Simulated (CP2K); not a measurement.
# Pade/SZV-MOLOPT-SR-GTH (core potential) run of AsH3 (arsine)

What is the vertical ionisation energy of AsH3 (arsine) at Pade/SZV-MOLOPT-SR-GTH (core potential)? 

Program for the calculation: CP2K 2026.2.

1 further run of the same task is left out (set aside as unsound or not needed).

**Experimental background.**

The values below, all compiled in reference works, refer to gaseous AsH₃ unless AsD₃ is named. The equilibrium As–H distance from microwave and infrared spectroscopy is 1.511 Å, with an equilibrium H–As–H angle of 92.1° [7]; this geometry is the direct counterpart of an optimised structure. Other compiled distances are 152 pm [6] and 1.5192 ± 0.002 Å, the latter being the lower end of a reported range [5]. Other values for the angle are 91.8° [8] and 91.6° [9]. A rotational constant of 3.723 cm⁻¹ is also listed [15], but it is an old value and lies below the usual B₀, near 3.75 cm⁻¹. The dipole moment is given as 0.22 D [13], which agrees with the usual value, and as 0.20 D [14], which is slightly low. The ⁷⁵As quadrupole coupling constant e²Qq is −160.1 ± 0.4 MHz in AsH₃ and −165.9 ± 0.4 MHz in AsD₃ [13]. Both are old values, and later work on AsH₃ gives a magnitude larger by roughly 2 to 3 MHz, well outside the quoted uncertainty.

The fundamentals of AsH₃ are listed as ν₁ = 2116, ν₂ = 905, ν₃ = 2123 and ν₄ = 1003 cm⁻¹ [13]. A second set, from infrared and Raman spectra of the gas, has ν₁ = 2122, ν₂ = 906 and ν₄ = 1005 cm⁻¹ [12]. For ν₁ the lower value is the closer to modern work, while both values of ν₄ are a few cm⁻¹ too high. For AsD₃ the fundamentals are ν₁ = 1523, ν₂ = 660, ν₃ = 1529 and ν₄ = 714 cm⁻¹ [13]. Anharmonicity matters most for the stretches: harmonic frequencies should lie above the observed ones by roughly 90 cm⁻¹ in AsH₃ and by about half as much in AsD₃. Ultraviolet photoelectron spectroscopy gives two sets of energies for ionisation from the 2a₁ orbital, which leaves the ion in its ²A₁ state. The adiabatic values are 9.89 ± 0.01 and 10.06 ± 0.03 eV, and the vertical ones 10.51 ± 0.01 and 10.58 ± 0.02 eV [11]. The adiabatic pair thus differs by 0.17 eV, far more than the stated uncertainties. For the ²E ion state the adiabatic and vertical energies are 11.9 ± 0.1 and 12.9 ± 0.1 eV [11]. The ultraviolet absorption of the neutral molecule has a maximum at 183 nm [10]. The enthalpy of formation from the elements at 298 K is 15.88 kcal/mol [1], also given as 15.9 kcal/mol [2]; at 0 K it is 17.70 kcal/mol [3]. The standard molar entropy at 298.15 K is 222.78 J/(mol K) [4]. The dissociation energy of the H₂As–H bond is listed as 319.2 kJ/mol [10], which is best read as a bond enthalpy near room temperature. A static well depth would be higher by roughly 20 kJ/mol, mainly because zero-point energy is lost when the bond breaks.

Sources

[1] a printed reference work, on standard thermochemical properties of inorganic compounds
[2] a printed reference work, on standard thermodynamic properties of elements and inorganic compounds
[3] a printed reference work, on standard thermochemical data for arsenic and barium compounds
[4] a printed reference work, on thermodynamic functions of common elements and compounds
[5] a printed reference work, on bonding and structure of organoarsenic and organoantimony compounds
[6] a printed reference work, on bonding and hybridisation in main-group hydrides
[7] a printed reference work, on gas-phase structures of small inorganic molecules
[8] a printed reference work, on bond lengths and angles of gas-phase molecules
[9] a printed reference work, on XH stretching frequencies of simple hydrides
[10] a printed reference work, on structure and properties of AH3 type molecules
[11] a printed reference work, on ultraviolet photoelectron ionization energies of small molecules
[12] a printed reference work, on spectroscopy and analysis of organoarsenic and related compounds
[13] a printed reference work, on properties of arsenic, antimony and bismuth trihydrides
[14] a printed reference work, on dipole moments and liquid properties of inorganic substances
[15] a printed reference work, on rotational constants and geometries of four-atomic molecules

This is context; the session makes no direct comparison.

### Step 1. The system as given

AsH3 has 4 atoms, charge 0, and is taken as a singlet. SMILES: `[AsH3]`. Geometry: relaxed at PBE0-D4/def2-TZVP.

Bond lengths: As1–H2 1.522 Å, As1–H3 1.522 Å, As1–H4 1.522 Å. Angles: H2–As1–H3 92.0°, H2–As1–H4 92.0°, H3–As1–H4 92.0°.

### Step 2. The energy at Pade/SZV-MOLOPT-SR-GTH (core potential)

molecule.xyz

```xyz
4

As    -0.215800     0.487600    -0.346000
H      0.349900     0.630300     1.059400
H     -1.068000    -0.705500     0.061100
H      0.933900    -0.412500    -0.774500
```

calc.inp

```
&FORCE_EVAL
   METHOD Quickstep
   &DFT
      BASIS_SET_FILE_NAME BASIS_MOLOPT
      POTENTIAL_FILE_NAME GTH_POTENTIALS
      CHARGE 0
      MULTIPLICITY 1
      &QS
         METHOD GPW
         EPS_DEFAULT 1.0E-10
      &END QS
      &MGRID
         CUTOFF 400
         REL_CUTOFF 50
         NGRIDS 4
      &END MGRID
      &POISSON
         PERIODIC NONE
         POISSON_SOLVER MULTIPOLE
      &END POISSON
      &SCF
         SCF_GUESS ATOMIC
         EPS_SCF 1.0E-06
         MAX_SCF 50
         &OT ON
            MINIMIZER DIIS
            PRECONDITIONER FULL_ALL
         &END OT
         &OUTER_SCF
            EPS_SCF 1.0E-06
            MAX_SCF 10
         &END OUTER_SCF
      &END SCF
      &XC
         &XC_FUNCTIONAL PADE
         &END XC_FUNCTIONAL
      &END XC
      &PRINT
         &MOMENTS
            PERIODIC F
            REFERENCE COM
            MAX_MOMENT 1
         &END MOMENTS
         &MO_CUBES
            NLUMO 5
            NHOMO -1
            WRITE_CUBE F
         &END MO_CUBES
         &HIRSHFELD OFF
         &END HIRSHFELD
      &END PRINT
   &END DFT
   &SUBSYS
      &CELL
         ABC [angstrom] 9 8.3 8.8
         PERIODIC NONE
      &END CELL
      &TOPOLOGY
         COORD_FILE_NAME molecule.xyz
         COORD_FILE_FORMAT XYZ
         &CENTER_COORDINATES
         &END CENTER_COORDINATES
      &END TOPOLOGY
      &KIND As
         BASIS_SET SZV-MOLOPT-SR-GTH-q5
         POTENTIAL GTH-PADE-q5
      &END KIND
      &KIND H
         BASIS_SET SZV-MOLOPT-SR-GTH-q1
         POTENTIAL GTH-PADE-q1
      &END KIND
   &END SUBSYS
&END FORCE_EVAL

&GLOBAL
   PROJECT_NAME calc
   RUN_TYPE ENERGY
   PRINT_LEVEL MEDIUM
&END GLOBAL
```

Launch:

```bash
$ OMP_NUM_THREADS=1 cp2k.psmp -i calc.inp > calc.out 2>&1
```

Output, cut to the lines that bear on the results:

```text
CP2K| version string:                                       CP2K version 2026.2
[...]
 GLOBAL| Method name                                                        CP2K
[...]
 GLOBAL| Run type                                                         ENERGY
[...]
 DFT| Spin restricted Kohn-Sham (RKS) calculation                            RKS
 DFT| Multiplicity                                                             1
[...]
 DFT| Charge                                                                   0
[...]
 FUNCTIONAL| PADE:
 QS| Method:                                                                 GPW
[...]
 QS| Density cutoff [a.u.]:                                                200.0
[...]
 QS| Relative density cutoff [a.u.]:                                        25.0
[...]
                             - Atoms:                                          4
[...]
                             - Spherical basis functions:                      7
[...]
 Number of electrons:                                                          8
[...]
     1 OT DIIS     0.15E+00    0.2     0.60026580        -6.6444628268 -6.64E+00
[...]
    19 OT DIIS     0.15E+00    0.2     0.00000099        -7.9989732037 -2.74E-11
  *** SCF run converged in    19 steps ***
[...]
  Overlap energy of the core charge distribution:               0.00000127891814
  Self energy of the core charge distribution:                -17.79367148112155
  Core Hamiltonian energy:                                      4.57531202716386
  Hartree energy:                                               7.76611537687395
  Exchange-correlation energy:                                 -2.54673040557516
  Total energy:                                                -7.99897320374076
[...]
                     Mulliken Population Analysis
 #  Atom  Element  Kind  Atomic population                           Net charge
       1     As       1          5.361205                             -0.361205
       2     H        2          0.879758                              0.120242
       3     H        2          0.879391                              0.120609
       4     H        2          0.879645                              0.120355
 # Total charge                              8.000000                  0.000000
[...]
  Dipole moment [Debye]
    X=  0.6925702E+00 Y= -0.1570611E+01 Z=  0.1112353E+01  Total=      2.0454344
[...]
 HOMO - LUMO gap [eV] :    9.456368
 ENERGY| Total FORCE_EVAL ( QS ) energy [hartree]             -7.998973203740761
[...]
```

Wall time 5.1 s (1 thread of Arm Neoverse V2, shared host); peak memory 0.54 GiB.

### Step 3. The doublet cation at the same level

molecule.inp

```
&FORCE_EVAL
  METHOD QS
  &DFT
    BASIS_SET_FILE_NAME BASIS_MOLOPT
    POTENTIAL_FILE_NAME GTH_POTENTIALS
    CHARGE 1
    MULTIPLICITY 2
    SPIN_POLARIZED T
    &QS
      METHOD GPW
      EPS_DEFAULT 1.0E-10
    &END QS
    &MGRID
      CUTOFF 400
      REL_CUTOFF 50
      NGRIDS 4
    &END MGRID
    # isolated system
    &POISSON
      PERIODIC NONE
      POISSON_SOLVER MULTIPOLE
    &END POISSON
    # SCF settings
    &SCF
      SCF_GUESS ATOMIC
      EPS_SCF 1.0E-06
      MAX_SCF 50
      &OT
        MINIMIZER DIIS
        PRECONDITIONER FULL_ALL
      &END OT
      &OUTER_SCF
        EPS_SCF 1.0E-06
        MAX_SCF 8
      &END OUTER_SCF
    &END SCF
    # functional
    &XC
      &XC_FUNCTIONAL PADE
      &END XC_FUNCTIONAL
    &END XC
    &PRINT
      &MOMENTS
        PERIODIC F
        REFERENCE COM
        MAX_MOMENT 1
      &END MOMENTS
      &MO_CUBES
        NLUMO 3
        NHOMO -1
        WRITE_CUBE F
      &END MO_CUBES
      &HIRSHFELD OFF
      &END HIRSHFELD
    &END PRINT
  &END DFT
  &SUBSYS
    &CELL
      ABC 9 8.3 8.8
      PERIODIC NONE
    &END CELL
    &COORD
      As     4.351250     4.675200     3.911550
      H      4.916950     4.817900     5.316950
      H      3.499050     3.482100     4.318650
      H      5.500950     3.775100     3.483050
    &END COORD
    &KIND As
      BASIS_SET SZV-MOLOPT-SR-GTH-q5
      POTENTIAL GTH-PADE-q5
    &END KIND
    &KIND H
      BASIS_SET SZV-MOLOPT-SR-GTH-q1
      POTENTIAL GTH-PADE-q1
    &END KIND
  &END SUBSYS
&END FORCE_EVAL
&GLOBAL
  PROJECT molecule
  RUN_TYPE ENERGY
  PRINT_LEVEL MEDIUM
&END GLOBAL
```

Launch:

```bash
$ OMP_NUM_THREADS=1 cp2k.psmp -i molecule.inp > molecule.out 2>&1
```

Output, cut to the lines that bear on the results:

```text
CP2K| version string:                                       CP2K version 2026.2
[...]
 GLOBAL| Method name                                                        CP2K
[...]
 GLOBAL| Run type                                                         ENERGY
[...]
 DFT| Spin unrestricted (spin-polarized) Kohn-Sham calculation               UKS
 DFT| Multiplicity                                                             2
[...]
 DFT| Charge                                                                   1
[...]
 FUNCTIONAL| PADE:
 QS| Method:                                                                 GPW
[...]
 QS| Density cutoff [a.u.]:                                                200.0
[...]
 QS| Relative density cutoff [a.u.]:                                        25.0
[...]
                             - Atoms:                                          4
[...]
                             - Spherical basis functions:                      7
[...]
 Number of electrons:                                                          4
[...]
     1 OT DIIS     0.15E+00    0.3     0.32141442        -6.5403035980 -6.54E+00
[...]
    30 OT DIIS     0.15E+00    0.5     0.00000082        -7.6193631783 -4.46E-12
  *** SCF run converged in    30 steps ***
[...]
  Overlap energy of the core charge distribution:               0.00000127891814
  Self energy of the core charge distribution:                -17.79367148112155
  Core Hamiltonian energy:                                      3.92446647482058
  Hartree energy:                                               8.41109716960576
  Exchange-correlation energy:                                 -2.16125662047912
  Total energy:                                                -7.61936317825619
[...]
                     Mulliken Population Analysis
 #  Atom  Element  Kind  Atomic population (alpha,beta) Net charge  Spin moment
       1     As       1         2.842957     1.945970     0.211073     0.896987
       2     H        2         0.385907     0.350956     0.263138     0.034951
       3     H        2         0.385444     0.351707     0.262849     0.033738
       4     H        2         0.385692     0.351368     0.262941     0.034324
 # Total charge and spin        4.000000     3.000000     1.000000     1.000000
[...]
 HOMO - LUMO gap [eV] :    2.382354
 ENERGY| Total FORCE_EVAL ( QS ) energy [hartree]             -7.619363178256192
[...]
```

It took 15 s on 1 thread of Arm Neoverse V2, shared host; peak memory 0.59 GiB.

### Step 4. Summary of results

At Pade/SZV-MOLOPT-SR-GTH (core potential):

| quantity | value |
| --- | --- |
| singlet AsH3: total energy | -7.99897 Eh |
| singlet AsH3: dipole moment | 2.05 D |
| singlet AsH3: HOMO energy | -5.69 eV |
| singlet AsH3: LUMO energy | 3.77 eV |
| singlet AsH3: HOMO–LUMO gap | 9.46 eV |
| doublet cation: total energy | -7.61936 Eh |
| doublet cation: HOMO energy (highest over α and β) | -16.27 eV |
| doublet cation: LUMO energy (lowest over α and β) | -14.78 eV |
| doublet cation: ⟨S²⟩ | 0.750 |
| vertical ionisation energy (to the doublet cation) | 10.330 eV |

The vertical ionisation energy comes to 10.33 eV (238 kcal/mol). The negative HOMO energy of the first species, 5.69 eV, lies 4.64 eV below that difference. In a minimal basis such a difference can be off by several eV, whatever the method.
